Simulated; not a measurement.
# SiC (6H silicon carbide): the structure under pressure, part 2 of 4

The task, for SiC (6H silicon carbide): follow the structure under pressure.

DFT PBEsol, scalar-relativistic, plane waves, PAW.

## 3. Relaxing cell and atoms: 20 GPa

It takes the final geometry of step 2.

Input file input.yaml:

```yaml
crystal:
  lattice:
    - [3.0789194097, 0.0, 0.0]
    - [-1.5394597048, 2.666422425, 0.0]
    - [0.0, 0.0, 15.1061114384]
  atoms:
    - { symbol: Si, position: [0.0, 0.0, -3.65461e-05] }
    - { symbol: C, position: [0.0, 0.0, 0.1253170234] }
    - { symbol: Si, position: [0.3333333333, 0.6666666667, 0.1666832738] }
    - { symbol: C, position: [0.3333333333, 0.6666666667, 0.2916827868] }
    - { symbol: Si, position: [0.6666666667, 0.3333333333, 0.3331774449] }
    - { symbol: C, position: [0.6666666667, 0.3333333333, 0.4581760171] }
    - { symbol: Si, position: [0.0, 0.0, 0.4999634539] }
    - { symbol: C, position: [0.0, 0.0, 0.6253170234] }
    - { symbol: Si, position: [0.6666666667, 0.3333333333, 0.6666832738] }
    - { symbol: C, position: [0.6666666667, 0.3333333333, 0.7916827868] }
    - { symbol: Si, position: [0.3333333333, 0.6666666667, 0.8331774449] }
    - { symbol: C, position: [0.3333333333, 0.6666666667, 0.9581760171] }
scf:
  occupations: { method: fixed }
output:
  forces: true
  stress: true
  eigenvalues: true
hamiltonian:
  xc: pbesol
kpoints:
  mp_grid: { grid: [8, 8, 2] }
basis:
  ecutwfc: 600
relax:
  f_tol: 0.002
  max_steps: 60
  cell: { stress_tol: 0.05, p_target: 20.0 }
```

The run is started by

```bash
$ dft run input.yaml --threads 4 --pin off --max-ram 9216MiB --backend cpu --events-out ev --progress --plain --runs-dir out
```

The program printed:

```text
Warning: RAYON_NUM_THREADS=4 ignored (pool sized by the plan → 4); use --threads N
Engine: dft, x86_64-unknown-linux-gnu
Pseudopotentials: kind: paw
Pseudopotential: Si, paw, valence charge 4, recommended cutoff 420 eV (normal), Si.paw
Pseudopotential: C, paw, valence charge 4, recommended cutoff 420 eV (normal), C.paw
Functional definition: PBEsol
  exchange = pbesol_x
  correlation = pbesol_c
Crystal: 12 atoms, lattice volume = 124.017 Å³
Basis set: ecut = 600 eV, 4141 PW (Γ), exchange–correlation on 50×50×250 points (8 copies of the dense FFT grid, shifted against one another)
Bands: 36, of which v1, the nominal top of the filled ones, is band 24 counted from 1 (23 counted from 0)
Symmetry: 12 space group operations
Space group: P63mc (ITA 186), of the structure as read, at distance tolerance 5.0e-5 Å
k-points: 20 of 128
Non-local potential: Si, projectors of the file, l = 0: 2, l = 1: 2, l = 2: 2
Non-local potential: C, projectors of the file, l = 0: 2, l = 1: 2, l = 2: 1
PAW form: soft (Blöchl's): semilocal exchange-correlation on the pseudo side does not see the compensation charge
PAW frozen core: Si, regenerated for the run's functional, and the local potential with it (the file was generated under x = pbe(κ = 0.804, μ = 0.2195149727645171), c = pbe(β = 0.06672455060314922))
PAW frozen core: C, regenerated for the run's functional, and the local potential with it (the file was generated under x = pbe(κ = 0.804, μ = 0.2195149727645171), c = pbe(β = 0.06672455060314922))
PAW one-centre angular grid: Si, 110 points (default); XC on 64 Gauss nodes
PAW one-centre angular grid: C, 110 points (default); XC on 64 Gauss nodes
Initial density: superposition of atomic densities (neutral atoms: chi_scale 0, normalization atom), corrected by the library's trained network
Initial wavefunctions: pseudopotential atomic-orbital guess
Functional: x = pbesol(κ = 0.804, μ = 0.12345679012345678), c = pbesol(β = 0.046)
SCF iter   1: F=—  HF=-5212.298945 eV  |F-HF|=—  |Δ(HF+E_count)|=         —  Δρ=8.36e-3  dr2=1.05e-1  ethr=1.77e-3  ⟨swp⟩=4.8  Hψ=2959  notcnv=0  defer=196
preconditioner: auto → none  [insulator: Δε(μ)=1.820 eV  Ē_g=11.867 eV  n_scr=10 (ndim 8)  ℏωp=23.1 eV  f_vac=0.000  ε∞_Penn≈4.8]
SCF iter   2: F=—  HF=-5212.269327 eV  |F-HF|=—  |Δ(HF+E_count)|=   2.96e-2  Δρ=2.38e-3  dr2=5.63e-3  ethr=2.19e-4  ⟨swp⟩=2.0  Hψ=1270  notcnv=0  defer=200
SCF iter   3: F=—  HF=-5212.267922 eV  |F-HF|=—  |Δ(HF+E_count)|=   1.41e-3  Δρ=7.87e-4  dr2=6.21e-4  ethr=1.17e-5  ⟨swp⟩=2.0  Hψ=1097  notcnv=0  defer=200
SCF iter   4: F=—  HF=-5212.268061 eV  |F-HF|=—  |Δ(HF+E_count)|=   1.39e-4  Δρ=4.18e-4  dr2=8.47e-4  ethr=1.29e-6  ⟨swp⟩=2.4  Hψ=1047  notcnv=0  defer=200
SCF iter   5: F=—  HF=-5212.267882 eV  |F-HF|=—  |Δ(HF+E_count)|=   1.79e-4  Δρ=9.90e-5  dr2=4.94e-6  ethr=1.29e-6  ⟨swp⟩=2.0  Hψ=892  notcnv=0  defer=196
SCF iter   6: F=—  HF=-5212.267865 eV  |F-HF|=—  |Δ(HF+E_count)|=   1.69e-5  Δρ=1.88e-5  dr2=4.51e-7  ethr=1.03e-8  ⟨swp⟩=2.1  Hψ=1112  notcnv=0  defer=141
SCF iter   7: F=—  HF=-5212.267865 eV  |F-HF|=—  |Δ(HF+E_count)|=   5.58e-8  Δρ=8.56e-6  dr2=1.12e-7  ethr=2.08e-10  ⟨swp⟩=13.9  Hψ=4513  notcnv=0
SCF iter   8: F=-5212.267865 eV  HF=-5212.267865 eV  |F-HF|=2.33e-9  |Δ(HF+E_count)|=   2.10e-8  Δρ=5.02e-6  dr2=1.78e-8  ethr=2.08e-10  ⟨swp⟩=4.2  Hψ=2052  notcnv=0
SCF 1 converged in 8 iterations: F = -5212.267865 eV  dr2 = 1.78e-8
relax step   1: F+E_penalty+E_count = -5212.26786520 eV  Δ(F+E_penalty+E_count) = +0.000e0 eV  max|allowed force component| = 8.585e-5 eV/Å  Δτ_max = 0.0000 Å  P = +0.000 GPa  Ω = 124.017 Å³  (8 SCF iters, dr2 threshold 1.00e-7 eV, accepted)
Crystal: 12 atoms, lattice volume = 118.090 Å³
Basis set: ecut = 600 eV, 3899 PW (Γ), exchange–correlation on 50×50×250 points (8 copies of the dense FFT grid, shifted against one another)
Initial density: handed on by an earlier stage of this run
Initial wavefunctions: those handed on with the density
iter 1 solved again at ethr=4.63e-4 eV; its pass at ethr=3.10e-3 eV (dr2=2.22e-1 eV) is discarded
SCF iter   1: F=—  HF=-5212.129178 eV  |F-HF|=—  |Δ(HF+E_count)|=         —  Δρ=1.26e-2  dr2=2.24e-1  ethr=4.63e-4  ⟨swp⟩=1.0  Hψ=2691  notcnv=0  defer=149
preconditioner: auto → none  [insulator: Δε(μ)=2.053 eV  Ē_g=12.322 eV  n_scr=10 (ndim 8)  ℏωp=23.7 eV  f_vac=0.000  ε∞_Penn≈4.7]
SCF iter   2: F=—  HF=-5212.058942 eV  |F-HF|=—  |Δ(HF+E_count)|=   7.02e-2  Δρ=2.94e-3  dr2=8.22e-3  ethr=4.63e-4  ⟨swp⟩=2.0  Hψ=1095  notcnv=0  defer=198
SCF iter   3: F=—  HF=-5212.056239 eV  |F-HF|=—  |Δ(HF+E_count)|=   2.70e-3  Δρ=8.58e-4  dr2=7.53e-4  ethr=1.71e-5  ⟨swp⟩=2.0  Hψ=1084  notcnv=0  defer=200
SCF iter   4: F=—  HF=-5212.056021 eV  |F-HF|=—  |Δ(HF+E_count)|=   2.18e-4  Δρ=1.78e-4  dr2=1.31e-4  ethr=1.57e-6  ⟨swp⟩=2.5  Hψ=1001  notcnv=0  defer=189
SCF iter   5: F=—  HF=-5212.055995 eV  |F-HF|=—  |Δ(HF+E_count)|=   2.65e-5  Δρ=7.90e-5  dr2=6.48e-6  ethr=2.72e-7  ⟨swp⟩=2.0  Hψ=859  notcnv=0  defer=179
SCF iter   6: F=-5212.055995 eV  HF=-5212.055995 eV  |F-HF|=7.72e-9  |Δ(HF+E_count)|=   5.48e-7  Δρ=1.15e-5  dr2=1.07e-7  ethr=2.50e-9  ⟨swp⟩=14.5  Hψ=4784  notcnv=0
the search or the solves at the SCF's close seem to have found levels that the self-consistency loop had missed (the run counts 1). By its estimate they hold under 1e-12 electrons; where the run keeps them, the occupations were computed again with them
SCF 2 converged in 6 iterations: F = -5212.055995 eV  dr2 = 1.07e-7
relax step   2: F+E_penalty+E_count = -5212.05599518 eV  Δ(F+E_penalty+E_count) = +2.119e-1 eV  max|allowed force component| = 6.821e-3 eV/Å  Δτ_max = 0.0003 Å  P = +11.959 GPa  Ω = 118.090 Å³  energy of the carried Pulay correction = +7.059e-4 eV  (6 SCF iters, dr2 threshold 1.20e-6 eV, accepted)
Crystal: 12 atoms, lattice volume = 114.415 Å³
Basis set: ecut = 600 eV, 3737 PW (Γ), exchange–correlation on 50×50×250 points (8 copies of the dense FFT grid, shifted against one another)
iter 1 solved again at ethr=2.03e-4 eV; its pass at ethr=3.10e-3 eV (dr2=9.76e-2 eV) is discarded
SCF iter   1: F=—  HF=-5211.714578 eV  |F-HF|=—  |Δ(HF+E_count)|=         —  Δρ=8.54e-3  dr2=9.85e-2  ethr=2.03e-4  ⟨swp⟩=1.0  Hψ=2671  notcnv=0  defer=179
preconditioner: auto → none  [insulator: Δε(μ)=1.997 eV  Ē_g=12.527 eV  n_scr=10 (ndim 8)  ℏωp=24.1 eV  f_vac=0.000  ε∞_Penn≈4.7]
SCF iter   2: F=—  HF=-5211.683170 eV  |F-HF|=—  |Δ(HF+E_count)|=   3.14e-2  Δρ=1.87e-3  dr2=3.09e-3  ethr=2.03e-4  ⟨swp⟩=2.0  Hψ=1099  notcnv=0  defer=199
SCF iter   3: F=—  HF=-5211.682137 eV  |F-HF|=—  |Δ(HF+E_count)|=   1.03e-3  Δρ=5.63e-4  dr2=3.09e-4  ethr=6.44e-6  ⟨swp⟩=2.0  Hψ=1075  notcnv=0  defer=200
SCF iter   4: F=—  HF=-5211.682042 eV  |F-HF|=—  |Δ(HF+E_count)|=   9.49e-5  Δρ=1.52e-4  dr2=1.10e-4  ethr=6.45e-7  ⟨swp⟩=2.3  Hψ=937  notcnv=0  defer=147
SCF iter   5: F=—  HF=-5211.682018 eV  |F-HF|=—  |Δ(HF+E_count)|=   2.40e-5  Δρ=5.58e-5  dr2=2.16e-6  ethr=2.28e-7  ⟨swp⟩=2.0  Hψ=856  notcnv=0  defer=144
SCF iter   6: F=-5211.682018 eV  HF=-5211.682018 eV  |F-HF|=9.17e-9  |Δ(HF+E_count)|=   5.39e-7  Δρ=6.79e-6  dr2=3.74e-8  ethr=2.50e-9  ⟨swp⟩=13.3  Hψ=4592  notcnv=0
SCF 3 converged in 6 iterations: F = -5211.682018 eV  dr2 = 3.74e-8
relax step   3: F+E_penalty+E_count = -5211.68201836 eV  Δ(F+E_penalty+E_count) = +3.740e-1 eV  max|allowed force component| = 3.376e-3 eV/Å  Δτ_max = 0.0004 Å  P = +20.907 GPa  Ω = 114.415 Å³  energy of the carried Pulay correction = +1.174e-3 eV  (6 SCF iters, dr2 threshold 1.20e-6 eV, accepted)
Crystal: 12 atoms, lattice volume = 114.777 Å³
iter 1 solved again at ethr=2.22e-6 eV; its pass at ethr=3.10e-3 eV (dr2=1.06e-3 eV) is discarded
SCF iter   1: F=—  HF=-5211.728507 eV  |F-HF|=—  |Δ(HF+E_count)|=         —  Δρ=8.69e-4  dr2=1.03e-3  ethr=2.22e-6  ⟨swp⟩=1.2  Hψ=2248  notcnv=0  defer=163
preconditioner: auto → none  [insulator: Δε(μ)=1.891 eV  Ē_g=12.448 eV  n_scr=10 (ndim 8)  ℏωp=24.0 eV  f_vac=0.000  ε∞_Penn≈4.7]
SCF iter   2: F=—  HF=-5211.728174 eV  |F-HF|=—  |Δ(HF+E_count)|=   3.33e-4  Δρ=1.85e-4  dr2=2.98e-5  ethr=2.14e-6  ⟨swp⟩=2.0  Hψ=1064  notcnv=0  defer=198
SCF iter   3: F=—  HF=-5211.728164 eV  |F-HF|=—  |Δ(HF+E_count)|=   9.87e-6  Δρ=5.70e-5  dr2=3.18e-6  ethr=2.50e-9  ⟨swp⟩=11.1  Hψ=4502  notcnv=0
SCF iter   4: F=—  HF=-5211.728164 eV  |F-HF|=—  |Δ(HF+E_count)|=   4.02e-7  Δρ=2.14e-5  dr2=2.41e-6  ethr=2.50e-9  ⟨swp⟩=7.7  Hψ=3176  notcnv=0
SCF iter   5: F=-5211.728163 eV  HF=-5211.728163 eV  |F-HF|=4.34e-9  |Δ(HF+E_count)|=   5.41e-7  Δρ=5.83e-6  dr2=1.89e-8  ethr=2.50e-9  ⟨swp⟩=5.4  Hψ=3069  notcnv=0
SCF 4 converged in 5 iterations: F = -5211.728163 eV  dr2 = 1.89e-8
relax step   4: F+E_penalty+E_count = -5211.72816321 eV  Δ(F+E_penalty+E_count) = -4.614e-2 eV  max|allowed force component| = 1.055e-3 eV/Å  Δτ_max = 0.0001 Å  P = +19.966 GPa  Ω = 114.777 Å³  energy of the carried Pulay correction = +1.127e-3 eV  (5 SCF iters, dr2 threshold 1.20e-6 eV, accepted)
Basis set: ecut = 600 eV, 3737 PW (Γ), exchange–correlation on 48×48×240 points (8 copies of the dense FFT grid, shifted against one another)
Initial wavefunctions: pseudopotential atomic-orbital guess (no wavefunctions were taken with the density)
iter 1 solved again at ethr=4.89e-8 eV; its pass at ethr=3.10e-3 eV (dr2=2.35e-5 eV) is discarded
SCF iter   1: F=—  HF=-5211.726951 eV  |F-HF|=—  |Δ(HF+E_count)|=         —  Δρ=7.94e-5  dr2=5.72e-7  ethr=4.89e-8  ⟨swp⟩=4.0  Hψ=4909  notcnv=0  defer=200
preconditioner: auto → none  [insulator: Δε(μ)=1.901 eV  Ē_g=12.483 eV  n_scr=10 (ndim 8)  ℏωp=24.0 eV  f_vac=0.000  ε∞_Penn≈4.7]
SCF iter   2: F=—  HF=-5211.726980 eV  |F-HF|=—  |Δ(HF+E_count)|=   2.82e-5  Δρ=4.00e-5  dr2=1.43e-7  ethr=1.19e-9  ⟨swp⟩=2.4  Hψ=995  notcnv=0  defer=187
SCF iter   3: F=—  HF=-5211.726980 eV  |F-HF|=—  |Δ(HF+E_count)|=   5.86e-7  Δρ=3.43e-6  dr2=2.13e-8  ethr=2.98e-10  ⟨swp⟩=2.5  Hψ=1088  notcnv=0  defer=187
SCF iter   4: F=—  HF=-5211.726980 eV  |F-HF|=—  |Δ(HF+E_count)|=   5.48e-9  Δρ=7.45e-7  dr2=1.45e-9  ethr=4.44e-11  ⟨swp⟩=2.2  Hψ=956  notcnv=0  defer=188
SCF iter   5: F=-5211.726980 eV  HF=-5211.726980 eV  |F-HF|=1.64e-11  |Δ(HF+E_count)|=  2.81e-10  Δρ=3.98e-7  dr2=6.31e-11  ethr=1.00e-12  ⟨swp⟩=13.2  Hψ=4832  notcnv=0
SCF 5 converged in 5 iterations: F = -5211.726980 eV  dr2 = 6.31e-11
relax step   5: F+E_penalty+E_count = -5211.72698011 eV  Δ(F+E_penalty+E_count) = +1.183e-3 eV  max|allowed force component| = 1.032e-3 eV/Å  Δτ_max = 0.0000 Å  P = +19.967 GPa  Ω = 114.777 Å³  stress off target by 3.36e-2 GPa  SCF on the basis re-selected at this cell (its energy is not comparable with the rows above)  (5 SCF iters)
basis re-selected at this cell: Δ(F+E_penalty+E_count) = +1.183e-3 eV, ΔP = +0.001 GPa vs the last step (what re-selecting the basis moved, of the pressure what is left beyond the Pulay correction that the steps carried, after the strain that the cell walked since its last selection, with what the two solves' SCF thresholds leave and, on support functions, any second-order correction that the steps lacked; it is no measure of the basis error at this ecutwfc). The dense FFT grid was sized anew with the basis: this SCF ran on 24×24×120 points, the steps before it on 25×25×125, so part of this shift can come from that change (see relax.cell in the input reference). This SCF's stress stands 3.36e-2 GPa from its target on what of the cell is left free (relax.cell.stress_tol is 5.00e-2 GPa) and its largest allowed force component is 1.03e-3 eV/Å (relax.f_tol is 2.00e-3 eV/Å): within both
SCF converged after 5 iterations
Free energy (F): -5211.726980 eV
Harris-Foulkes:  -5211.726980 eV  (|F-HF|=1.64e-11)
Internal energy: -5211.726980 eV  (E = F + TS)
E sigma→0 (E₀):  -5211.726980 eV
Fermi energy:    10.482835 eV
--- Per-component energies (eV) ---
  E_band       = 207.183733
  E_kinetic    = 837.929174
  E_local      = -596.314991  (includes V_loc(G=0)·N_el)
  E_nonlocal   = 318.877475
  E_hartree    = 185.624769
  E_xc         = -636.545900
  E_vxc        = -666.166670  (∫ρ·V_xc dr)
  E_paw        = -3568.454592  (= ΣΔE_a)
  E_vpaw       = -58.390769  (= ΣTr[D̂ρ^β])
  E_aug_tail   = 0.000019  (compensation charges beyond the density's cutoff)
  E_ewald      = -1753.158901
  E_core_change = 0.315967  (= ΣΔE_core)
  E_smearing   = -0.000000  (= −TS)
  E_closure    = 0.000000  (closes the sum)
  Σ components = -5211.726980   (vs F -5211.726980, Δ=0.00e0)
--- Forces (eV/Å), atoms counted from 1 ---
  atom   1  Si    -0.00000000     0.00000000    -0.00096033
  atom   2  C      0.00000000    -0.00000000     0.00097673
  atom   3  Si     0.00000000     0.00000000    -0.00102446
  atom   4  C     -0.00000000    -0.00000000     0.00095065
  atom   5  Si     0.00000000     0.00000000    -0.00097636
  atom   6  C     -0.00000000     0.00000000     0.00103150
  atom   7  Si     0.00000000     0.00000000    -0.00096033
  atom   8  C     -0.00000000     0.00000000     0.00097673
  atom   9  Si    -0.00000000    -0.00000000    -0.00102446
  atom  10  C      0.00000000     0.00000000     0.00095065
  atom  11  Si    -0.00000000     0.00000000    -0.00097636
  atom  12  C      0.00000000    -0.00000000     0.00103150
  max |Σ_I F_I| component: 4.51e-6 eV/Å
--- Stress (GPa, compression-positive) ---
       19.966931       0.000000      -0.000000
        0.000000      19.966931      -0.000000
       -0.000000      -0.000000      19.966438
  P = ⅓ Tr σ = 19.9668 GPa (199.668 kbar)
--- Band table (eV; the first three rows and the last of 20) ---
  k-point 0: bands = ["-5.6251", "-5.0686", "-5.0285", "-3.4182", "-3.3895", "-1.7158", "1.3852", "3.9573", "3.9964", "7.9867", "8.0147", "9.3073", "9.3073", "9.4952", "9.4952", "9.6162", "9.6162", "10.0911", "10.0911", "10.1753", "10.1753", "10.4483", "10.4828", "10.4828", "16.2846", "16.4404", "16.8876", "17.3834", "17.6170", "17.7475", "17.7475", "17.7638", "18.0071", "18.0071", "18.3229", "18.3229"]
  k-point 1: bands = ["-5.4802", "-5.4802", "-4.3444", "-4.3444", "-2.3455", "-2.3455", "2.2448", "2.2448", "5.9785", "5.9785", "9.3676", "9.3676", "9.3676", "9.3676", "9.7074", "9.7074", "9.8312", "9.8312", "9.8312", "9.8312", "10.3851", "10.3851", "10.3851", "10.3851", "16.3471", "16.3471", "17.1060", "17.1060", "17.8436", "17.8436", "17.8436", "17.8436", "17.8889", "17.8889", "18.4219", "18.4219"]
  k-point 2: bands = ["-5.3360", "-4.7837", "-4.7426", "-3.1469", "-3.1177", "-1.4743", "1.6570", "4.1480", "4.1885", "7.7433", "7.8367", "7.8988", "8.3168", "8.3907", "8.7876", "9.0826", "9.1543", "9.1615", "9.2312", "9.5859", "9.8694", "9.9204", "10.2757", "10.3700", "15.9915", "16.4112", "16.4360", "17.1118", "17.4749", "17.7098", "17.9388", "18.2062", "18.3080", "18.3802", "18.4920", "18.5645"]
  k-point 19: bands = ["-1.0853", "-1.0853", "-0.7046", "-0.7046", "-0.2876", "-0.2876", "2.3799", "2.3799", "3.0674", "3.0674", "3.4274", "3.4274", "4.5348", "4.5348", "5.0118", "5.0118", "5.9647", "5.9647", "6.9912", "6.9912", "7.6721", "7.6721", "8.3972", "8.3972", "14.0538", "14.0538", "14.7875", "14.7875", "16.5098", "16.5098", "17.7296", "17.7296", "19.0171", "19.0171", "19.8149", "19.8149"]
--- Relaxed structure (4 steps of the walk, 4 accepted, 1 SCFs on fresh bases) ---
  F+E_penalty+E_count = -5211.72698011 eV   max|allowed force component| = 1.032e-3 eV/Å   (the final SCF, on the basis selected at the relaxed cell)
  cell:  # Å, volume = 114.7771 Å³
    - [3.0007619801120042, -2.8134760818838925e-11, 2.9082901344085477e-18]
    - [-1.5003809900316367, 2.5987361055015574, -1.4541450671911795e-18]
    - [1.4268952518604008e-17, -5.959782303912735e-29, 14.718435676204523]
  atoms:
    - { symbol: Si, position: [-3.490985100344762e-21, -3.8400458521007404e-32, 1.9072918083982434e-6] }
    - { symbol: C, position: [1.1246766410205493e-21, 1.1522040669392024e-32, 0.12530463502528866] }
    - { symbol: Si, position: [0.3333333333333333, 0.6666666666666665, 0.1666552245494463] }
    - { symbol: C, position: [0.3333333333333333, 0.6666666666666665, 0.29167440682105] }
    - { symbol: Si, position: [0.6666666666666666, 0.33333333333333326, 0.33317033420592684] }
    - { symbol: C, position: [0.6666666666666666, 0.33333333333333326, 0.4581934920064799] }
    - { symbol: Si, position: [-3.490985100346303e-21, -3.7052184070658595e-32, 0.5000019072918085] }
    - { symbol: C, position: [1.1246766410150604e-21, 1.1666498646167662e-32, 0.6253046350252887] }
    - { symbol: Si, position: [0.6666666666666666, 0.33333333333333326, 0.6666552245494465] }
    - { symbol: C, position: [0.6666666666666666, 0.33333333333333326, 0.7916744068210501] }
    - { symbol: Si, position: [0.3333333333333333, 0.6666666666666665, 0.8331703342059269] }
    - { symbol: C, position: [0.3333333333333333, 0.6666666666666665, 0.9581934920064797] }
```

It took 12 s on 4 threads of Intel Xeon Platinum 8488C (Sapphire Rapids), shared host; peak memory 0.63 GiB.

Step by step:

```
step  E - E(step 1) (eV/cell)  largest force component (eV/Å)  pressure (GPa)  volume (Å³)
   1                   0.0000                          0.0001            0.00       124.02
   2                   0.2119                          0.0068           11.96       118.09
   3                   0.5858                          0.0034           20.91       114.42
   4                   0.5397                          0.0011           19.97       114.78
   5                   0.5409                          0.0010           19.97       114.78
```

Step 1 is the start. Step 5 repeats the geometry before it on a plane-wave basis chosen anew for that cell, so its energy need not be comparable with the rows above.

«Before» is this run's own start.

|  | before | after | change |
| --- | --- | --- | --- |
| a (Å) | 3.079 | 3.001 | -2.5 % |
| b (Å) | 3.079 | 3.001 | -2.5 % |
| c (Å) | 15.106 | 14.718 | -2.6 % |
| volume (Å³/atom) | 10.33 | 9.56 | -7.5 % |
| shortest distance (Å) | 1.884 | 1.836 | -2.5 % |
| space group (0.01 Å) | P6_3mc | P6_3mc | same |

The run keeps the 12 symmetry operations of the start, so it could not have lowered the symmetry.

(Continued in part 3 of 4.)
